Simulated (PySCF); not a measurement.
# Cu2: excited-state relaxation, vibronic structure

What do calculations give for the excited-state relaxation, vibronic structure of Cu2 (`[Cu][Cu]`)?

Computed with PySCF 2.14.0 and routines of our own; the level stands in each step. Atoms count from 0.

**Experimental background.**

The values below describe the free Cu₂ molecule and are all taken from reference works. The spectroscopic constants refer to its ¹Σg⁺ ground state.

Supersonic beam spectroscopy, applied to dimers in a jet, gives a first ionisation potential of 7.894 ± 0.015 eV [2]. A second compilation lists 7.90 eV [1], the same within that uncertainty. The jet work also gives a harmonic stretching frequency of 266.1 cm⁻¹ [2]. Compiled spectroscopic data put ωe at 266.4 cm⁻¹ [6], while another value from gas-phase spectroscopy is 264.55 cm⁻¹ [3]. These three frequencies span just under 2 cm⁻¹.

Optical spectroscopy of the gas-phase dimer gives an equilibrium bond length of 2.220 Å [2]. A compiled distance of 4.19 a.u. [7] agrees with this to within 0.01 Å. Another compilation has 2.21 Å [6], slightly below the usual 2.22 Å and possibly truncated, so 2.220 Å is the better reference.

High-temperature mass spectrometry gives a dissociation energy D₀ of 2.04 eV, corrected to 0 K with partition functions [3]. Compiled bond energies of 46 kcal/mol [4] and 45 ± 2 kcal/mol [5] correspond to about 2.0 eV, and the mass-spectrometric result lies right at the upper limit of the range quoted for the latter. A well depth Dₑ calculated with fixed nuclei should be compared with D₀ only after subtracting the zero-point energy of the stretch, about 0.02 eV.

Thermochemical tables give a standard enthalpy of formation of 484.2 kJ/mol for the gaseous dimer [8]. This is measured from solid copper, so it combines the cost of vaporising two atoms with the energy regained when they bind, and is not itself a bond energy.

Sources

[1] a printed reference work, on ionic radii, ionisation potentials and electron affinities
[2] a printed reference work, on bond lengths and energies of transition metal dimers
[3] a printed reference work, on spectroscopic constants of transition-metal dimer molecules
[4] a printed reference work, on lone pairs, electronegativity and diatomic bond energies
[5] a printed reference work, on relativistic effects in heavy metal hydrides and dimers
[6] a printed reference work, on molecular orbitals and spectroscopic parameters of dimers
[7] a printed reference work, on real-space finite-difference calculations of diatomic molecules
[8] a printed reference work, on standard thermodynamic properties of inorganic substances

This is context; the session makes no direct comparison.

## 1. The starting structure

2 atoms, charge 0, multiplicity 1; geometry from: GFN2-xTB.

## 2. Optimising the geometry at PBE/cc-pVDZ

The job: settings as JSON, then the geometry in Å.

```
{"job": {"xc": "PBE", "basis": "cc-pVDZ", "grid": 1, "kind": "geom"}, "charge": 0, "multiplicity": 1}
Cu     1.114160    -0.002805    -0.002945
Cu    -1.111403     0.004074    -0.011203
```

The run is started by

```console
$ OMP_NUM_THREADS=1 python excited_run.py task.json out
```

One launch serves the whole session: the jobs run in the order shown.

What it wrote:

```text
step   0  E = -3280.63881907  max force = 0.005502
step   1  E = -3280.63899507  max force = 0.000793
step   2  E = -3280.63899837  max force = 0.000430
step   3  E = -3280.63900017  max force = 0.000005
optimisation converged
```

Run time: 22 s. Hardware: 1 thread of Arm Neoverse V1, shared host; peak memory 0.46 GiB.

Step by step:

| step | energy from step 0 (eV) | largest force component (eV/Å) |
| --- | --- | --- |
| 0 | 0.0000 | 0.2829 |
| 1 | -0.0048 | 0.0408 |
| 2 | -0.0049 | 0.0221 |
| 3 | -0.0049 | 0.0003 |

The bond:

| bond | before (Å) | after (Å) | change (Å) |
| --- | --- | --- | --- |
| Cu0–Cu1 | 2.226 | 2.259 | +0.034 |

The final coordinates are the input of the step that follows.

| at the end point | value |
| --- | --- |
| point group (found at 0.08 Å tolerance) | Dinfh |
| rotational constants (GHz, main isotopes) | 3.146, 3.146 |
| dipole moment (D) | 0.00 |

## 3. Excited-state relaxation: TDA PBE/cc-pVDZ

The job: settings as JSON, then the geometry in Å.

```
{"job": {"kind": "xopt", "state": "S1", "method": "TDA", "freq": true, "xc": "PBE", "basis": "cc-pVDZ", "grid": 1}, "charge": 0, "multiplicity": 1}
Cu     1.126325    -0.001974    -0.004892
Cu    -1.133088     0.002054    -0.009793
```

Method: TDA PBE/cc-pVDZ excited-state geometry optimisation, gas phase.

What it wrote:

```text
final grid: 14880 points
cycle   1  E = -3263.1434985977  dE =  1.677e+01  |g| = 1.061e+01  |ddm| = 6.405e+00
cycle   2  E = -3258.8016771140  dE =  4.342e+00  |g| = 1.395e+01  |ddm| = 2.801e+01
cycle   3  E = -3278.5388255068  dE = -1.974e+01  |g| = 4.238e+00  |ddm| = 2.733e+01
cycle   4  E = -3280.4991318928  dE = -1.960e+00  |g| = 1.353e+00  |ddm| = 2.842e+00
cycle   5  E = -3280.4761930453  dE =  2.294e-02  |g| = 1.231e+00  |ddm| = 1.525e+00
cycle   6  E = -3280.5763871580  dE = -1.002e-01  |g| = 7.918e-01  |ddm| = 6.770e-01
cycle   7  E = -3280.6282695283  dE = -5.188e-02  |g| = 3.542e-01  |ddm| = 1.028e+00
cycle   8  E = -3280.6388746765  dE = -1.061e-02  |g| = 3.869e-02  |ddm| = 3.012e-01
cycle   9  E = -3280.6390000498  dE = -1.254e-04  |g| = 1.072e-03  |ddm| = 3.178e-02
cycle  10  E = -3280.6390001530  dE = -1.031e-07  |g| = 3.815e-04  |ddm| = 1.360e-03
cycle  11  E = -3280.6390001694  dE = -1.643e-08  |g| = 7.565e-06  |ddm| = 4.279e-04
cycle  12  E = -3280.6390001694  dE = -1.774e-11  |g| = 1.475e-06  |ddm| = 2.337e-05
converged SCF energy = -3280.6390001694

vertical S1 at the ground-state geometry: 1.7630 eV
step    E(state)/Eh    max force   excitation/eV  root
  0   -3280.57396668   0.011606     1.7689      1
  1   -3280.57487878   0.001435     1.7298      1
  2   -3280.57488810   0.000939     1.7275      1
  3   -3280.57489531   0.000095     1.7227      1
optimisation converged
vertical emission 1.7227 eV, adiabatic 1.7444 eV, Stokes shift 0.0403 eV, reorganisation 0.0186 (excited) and 0.0217 eV (ground)
in n-hexane: absorption 1.8015 eV (f = 0.0055, root 1), emission 1.7602 eV (f = 0.0051, root 1)
in methanol: absorption 2.0141 eV (f = 0.0053, root 1), emission 1.9170 eV (f = 0.0099, root 1)
zero-point change -0.0027 eV, 0-0 energy 1.7417 eV
frequencies of the excited state (cm-1): 215
```

Run time: 2.7 min. Hardware: 1 thread of Arm Neoverse V1, shared host; peak memory 0.51 GiB.

Key values:

| quantity | value |
| --- | --- |
| vertical absorption, S1 | 1.76 eV |
| adiabatic energy, S1 | 1.74 eV |
| vertical emission, S1 | 1.72 eV |
| Stokes shift, S1 | 0.04 eV |
| geometry moved (RMSD), S1 | 0.040 Å |

Bonds of the start that changed most:

| bond | start (Å) | end (Å) |
| --- | --- | --- |
| Cu0–Cu1 | 2.259 | 2.339 |

The fields below are evaluated on a grid from the run's orbitals.

Frontier orbitals at PBE/cc-pVDZ, with the share of their density that lies nearest to each atom:

| orbital | energy (eV) | lies on |
| --- | --- | --- |
| HOMO | -4.66 | Cu0, Cu1 about 50 % each |
| LUMO | -3.02 | Cu0, Cu1 about 50 % each |

ELF in a plane through or near 2 of the atoms.

Ten even steps from '0' (0.00) to '9' (0.72):
```
0000000000000000000000000000
0000000000111111100000000000
0000000112222222222110000000
0000001122233333322211000000
0000001222333443332221000000
0000011222234444322221100000
0000111122223443222211110000
0000011235422332245321100000
0000001389952332599831000000
0000001496682222885941000000
0000001496682222885941000000
0000001389952332599831000000
0000011235422332245321100000
0000111122223443222211110000
0000011222234444322221100000
0000001222333443332221000000
0000001122233333322211000000
0000000112222222222110000000
0000000000011001100000000000
0000000000000000000000000000
```
The map spans 7.5 Å across and 5.2 Å up, centred on the molecule. Atoms in the plane (x, y in Å): Cu0 (1.2, 0.0), Cu1 (-1.2, 0.0).

On the surface of density 0.002 e/bohr³ the electrostatic potential runs, from the 1st to the 99th percentile, from -0.55 to 1.55 V.

## 4. Excited-state relaxation: UKS PBE/cc-pVDZ

The job: settings as JSON, then the geometry in Å.

```
{"job": {"kind": "xopt", "state": "T1", "method": "UKS", "freq": true, "xc": "PBE", "basis": "cc-pVDZ", "grid": 1}, "charge": 0, "multiplicity": 1}
Cu     1.126325    -0.001974    -0.004892
Cu    -1.133088     0.002054    -0.009793
```

With the program's defaults for keys left out, this is: UKS PBE/cc-pVDZ excited-state geometry optimisation, gas phase.

What it wrote:

```text
final grid: 14880 points
cycle   1  E = -3263.1434985977  dE =  1.677e+01  |g| = 1.061e+01  |ddm| = 6.405e+00
cycle   2  E = -3258.8016771140  dE =  4.342e+00  |g| = 1.395e+01  |ddm| = 2.801e+01
cycle   3  E = -3278.5388255068  dE = -1.974e+01  |g| = 4.238e+00  |ddm| = 2.733e+01
cycle   4  E = -3280.4991318928  dE = -1.960e+00  |g| = 1.353e+00  |ddm| = 2.842e+00
cycle   5  E = -3280.4761930453  dE =  2.294e-02  |g| = 1.231e+00  |ddm| = 1.525e+00
cycle   6  E = -3280.5763871580  dE = -1.002e-01  |g| = 7.918e-01  |ddm| = 6.770e-01
cycle   7  E = -3280.6282695283  dE = -5.188e-02  |g| = 3.542e-01  |ddm| = 1.028e+00
cycle   8  E = -3280.6388746765  dE = -1.061e-02  |g| = 3.869e-02  |ddm| = 3.012e-01
cycle   9  E = -3280.6390000498  dE = -1.254e-04  |g| = 1.072e-03  |ddm| = 3.178e-02
cycle  10  E = -3280.6390001530  dE = -1.031e-07  |g| = 3.815e-04  |ddm| = 1.360e-03
cycle  11  E = -3280.6390001694  dE = -1.643e-08  |g| = 7.565e-06  |ddm| = 4.279e-04
cycle  12  E = -3280.6390001694  dE = -1.774e-11  |g| = 1.475e-06  |ddm| = 2.337e-05
converged SCF energy = -3280.6390001694

vertical T1 at the ground-state geometry: 1.8454 eV
step    E(state)/Eh    max force   <S^2>
  0   -3280.56433484   0.017839    2.0034
  1   -3280.57520765   0.012820    2.0041
  2   -3280.57602348   0.008576    2.0040
  3   -3280.57680276   0.002005    2.0040
  4   -3280.57685509   0.000456    2.0040
  5   -3280.57685710   0.000072    2.0040
optimisation converged
vertical emission 1.5066 eV, adiabatic 1.6910 eV, Stokes shift 0.3388 eV, reorganisation 0.1544 (excited) and 0.1844 eV (ground)
zero-point change -0.0062 eV, 0-0 energy 1.6848 eV
frequencies of the excited state (cm-1): 158
```

Run time: 4.6 min. Hardware: 1 thread of Arm Neoverse V1, shared host; peak memory 0.51 GiB.

Warnings kept with the result: 2 SCF or response steps did not converge.

From this job:

| quantity | value |
| --- | --- |
| vertical gap at the ground-state geometry, T1 | 1.85 eV |
| adiabatic energy, T1 | 1.69 eV |
| vertical gap at the relaxed geometry, T1 | 1.51 eV |
| difference of the two gaps, T1 | 0.34 eV |
| geometry moved (RMSD), T1 | 0.131 Å |

Bonds of the start that changed most:

| bond | start (Å) | end (Å) |
| --- | --- | --- |
| Cu0–Cu1 | 2.259 | 2.521 |

## 5. Excited-state relaxation: TDA PBE/cc-pVDZ

The job: settings as JSON, then the geometry in Å.

```
{"job": {"kind": "xopt", "state": "T1", "method": "TDA", "xc": "PBE", "basis": "cc-pVDZ", "grid": 1}, "charge": 0, "multiplicity": 1}
Cu     1.126325    -0.001974    -0.004892
Cu    -1.133088     0.002054    -0.009793
```

Method: TDA PBE/cc-pVDZ excited-state geometry optimisation, gas phase.

What it wrote:

```text
final grid: 14880 points
cycle   1  E = -3263.1434985977  dE =  1.677e+01  |g| = 1.061e+01  |ddm| = 6.405e+00
cycle   2  E = -3258.8016771140  dE =  4.342e+00  |g| = 1.395e+01  |ddm| = 2.801e+01
cycle   3  E = -3278.5388255068  dE = -1.974e+01  |g| = 4.238e+00  |ddm| = 2.733e+01
cycle   4  E = -3280.4991318928  dE = -1.960e+00  |g| = 1.353e+00  |ddm| = 2.842e+00
cycle   5  E = -3280.4761930453  dE =  2.294e-02  |g| = 1.231e+00  |ddm| = 1.525e+00
cycle   6  E = -3280.5763871580  dE = -1.002e-01  |g| = 7.918e-01  |ddm| = 6.770e-01
cycle   7  E = -3280.6282695283  dE = -5.188e-02  |g| = 3.542e-01  |ddm| = 1.028e+00
cycle   8  E = -3280.6388746765  dE = -1.061e-02  |g| = 3.869e-02  |ddm| = 3.012e-01
cycle   9  E = -3280.6390000498  dE = -1.254e-04  |g| = 1.072e-03  |ddm| = 3.178e-02
cycle  10  E = -3280.6390001530  dE = -1.031e-07  |g| = 3.815e-04  |ddm| = 1.360e-03
cycle  11  E = -3280.6390001694  dE = -1.643e-08  |g| = 7.565e-06  |ddm| = 4.279e-04
cycle  12  E = -3280.6390001694  dE = -1.774e-11  |g| = 1.475e-06  |ddm| = 2.337e-05
converged SCF energy = -3280.6390001694

vertical T1 at the ground-state geometry: 1.4663 eV
step    E(state)/Eh    max force   excitation/eV  root
  0   -3280.58491651   0.009395     1.4710      1
  1   -3280.58548321   0.002887     1.4512      1
  2   -3280.58552446   0.001836     1.4474      1
  3   -3280.58555390   0.000096     1.4407      1
  4   -3280.58555394   0.000005     1.4403      1
optimisation converged
vertical emission 1.4403 eV, adiabatic 1.4543 eV, Stokes shift 0.0259 eV, reorganisation 0.0119 (excited) and 0.0140 eV (ground)
```

Run time: 39 s. Hardware: 1 thread of Arm Neoverse V1, shared host; peak memory 0.51 GiB.

In short:

| quantity | value |
| --- | --- |
| vertical gap at the ground-state geometry, T1 | 1.47 eV |
| adiabatic energy, T1 | 1.45 eV |
| vertical gap at the relaxed geometry, T1 | 1.44 eV |
| difference of the two gaps, T1 | 0.03 eV |
| geometry moved (RMSD), T1 | 0.032 Å |

Bonds of the start that changed most:

| bond | start (Å) | end (Å) |
| --- | --- | --- |
| Cu0–Cu1 | 2.259 | 2.322 |

## 6. Vibronic structure: TDA PBE/cc-pVDZ

The job: settings as JSON, then the geometry in Å.

```
{"job": {"kind": "vib", "tda": true, "freq": true, "xc": "PBE", "basis": "cc-pVDZ", "grid": 1}, "charge": 0, "multiplicity": 1}
Cu     1.126325    -0.001974    -0.004892
Cu    -1.133088     0.002054    -0.009793
```

With the program's defaults for keys left out, this is: TDA PBE/cc-pVDZ vertical-gradient vibronic structure (displaced harmonic oscillators, Condon), gas phase.

What it wrote:

```text
final grid: 14880 points
cycle   1  E = -3263.1434985977  dE =  1.677e+01  |g| = 1.061e+01  |ddm| = 6.405e+00
cycle   2  E = -3258.8016771140  dE =  4.342e+00  |g| = 1.395e+01  |ddm| = 2.801e+01
cycle   3  E = -3278.5388255068  dE = -1.974e+01  |g| = 4.238e+00  |ddm| = 2.733e+01
cycle   4  E = -3280.4991318928  dE = -1.960e+00  |g| = 1.353e+00  |ddm| = 2.842e+00
cycle   5  E = -3280.4761930453  dE =  2.294e-02  |g| = 1.231e+00  |ddm| = 1.525e+00
cycle   6  E = -3280.5763871580  dE = -1.002e-01  |g| = 7.918e-01  |ddm| = 6.770e-01
cycle   7  E = -3280.6282695283  dE = -5.188e-02  |g| = 3.542e-01  |ddm| = 1.028e+00
cycle   8  E = -3280.6388746765  dE = -1.061e-02  |g| = 3.869e-02  |ddm| = 3.012e-01
cycle   9  E = -3280.6390000498  dE = -1.254e-04  |g| = 1.072e-03  |ddm| = 3.178e-02
cycle  10  E = -3280.6390001530  dE = -1.031e-07  |g| = 3.815e-04  |ddm| = 1.360e-03
cycle  11  E = -3280.6390001694  dE = -1.643e-08  |g| = 7.565e-06  |ddm| = 4.279e-04
cycle  12  E = -3280.6390001694  dE = -1.774e-11  |g| = 1.475e-06  |ddm| = 2.337e-05
converged SCF energy = -3280.6390001694

Singlet excitations (eV, f): 1.763 (0.0041)  1.763 (0.0041)  1.802 (0.0000)  1.889 (0.0000)  1.891 (0.0000)  2.088 (0.0000)

State S1  1.7630 eV  f = 0.00411  H-1->L 1.00
  relaxed dipole 0.000 D, largest gradient of the excitation energy 0.0098 Eh/bohr
  mode    cm-1        S   lambda/meV  Raman
    1    258.8    0.5080      16.3   1.000
  reorganisation energy 0.0163 eV, total S 0.508, 0-0 1.7467 eV
  absorption maximum 1.751 eV, width 0.070 eV

State T1  1.4663 eV  f = 0.00000  H->L 1.00
  relaxed dipole 0.000 D, largest gradient of the excitation energy 0.0077 Eh/bohr
  mode    cm-1        S   lambda/meV  Raman
    1    258.8    0.3118      10.0   1.000
  reorganisation energy 0.0100 eV, total S 0.312, 0-0 1.4563 eV
  absorption maximum 1.458 eV, width 0.056 eV
```

Wall time 11 s (1 thread of Arm Neoverse V1, shared host); peak memory 0.52 GiB.

## 7. What came out

| quantity | value |
| --- | --- |
| point group | Dinfh |
| rotational constants (main isotopes) | 3.15, 3.15 GHz |
| vertical absorption, S1 (step 3, TDA PBE/cc-pVDZ) | 1.76 eV |
| adiabatic energy, S1 (step 3, TDA PBE/cc-pVDZ) | 1.74 eV |
| vertical emission, S1 (step 3, TDA PBE/cc-pVDZ) | 1.72 eV |
| Stokes shift, S1 (step 3, TDA PBE/cc-pVDZ) | 0.04 eV |
| surface potential, 1st and 99th percentile | -0.55 V and 1.55 V |
| vertical gap at the ground-state geometry, T1 (step 4, UKS PBE/cc-pVDZ) | 1.85 eV |
| adiabatic energy, T1 (step 4, UKS PBE/cc-pVDZ) | 1.69 eV |
| vertical gap at the relaxed geometry, T1 (step 4, UKS PBE/cc-pVDZ) | 1.51 eV |
| difference of the two gaps, T1 (step 4, UKS PBE/cc-pVDZ) | 0.34 eV |
| vertical gap at the ground-state geometry, T1 (step 5, TDA PBE/cc-pVDZ) | 1.47 eV |
| adiabatic energy, T1 (step 5, TDA PBE/cc-pVDZ) | 1.45 eV |
| vertical gap at the relaxed geometry, T1 (step 5, TDA PBE/cc-pVDZ) | 1.44 eV |
| difference of the two gaps, T1 (step 5, TDA PBE/cc-pVDZ) | 0.03 eV |
| S1: vertical, reorganisation, 0-0, total S (step 6, TDA PBE/cc-pVDZ, modes from PBE/cc-pVDZ) | 1.76, 0.02, 1.75 eV; 0.5 |
| T1: vertical, reorganisation, 0-0, total S (step 6, TDA PBE/cc-pVDZ, modes from PBE/cc-pVDZ) | 1.47, 0.01, 1.46 eV; 0.3 |

Relaxing lowered the energy by 0.005 eV in 3 steps; the close pair that moved most is Cu0–Cu1, from 2.226 to 2.259 Å. In step 3 (excited-state relaxation), among the bonds Cu0–Cu1 changes most, from 2.259 to 2.339 Å. In step 4 (excited-state relaxation), among the bonds Cu0–Cu1 changes most, from 2.259 to 2.521 Å. In step 5 (excited-state relaxation), among the bonds Cu0–Cu1 changes most, from 2.259 to 2.322 Å. Some states lie very close; unless symmetry makes them partners, their order is unsure. The vibronic model keeps the ground-state modes and shifts them along the gradient alone, so it can miss much of the relaxation that a full optimisation finds. ΔSCF (UKS) and response values aren't on one footing and may follow different states, so their differences aren't method errors alone, and singlets and triplets from the two don't rank.
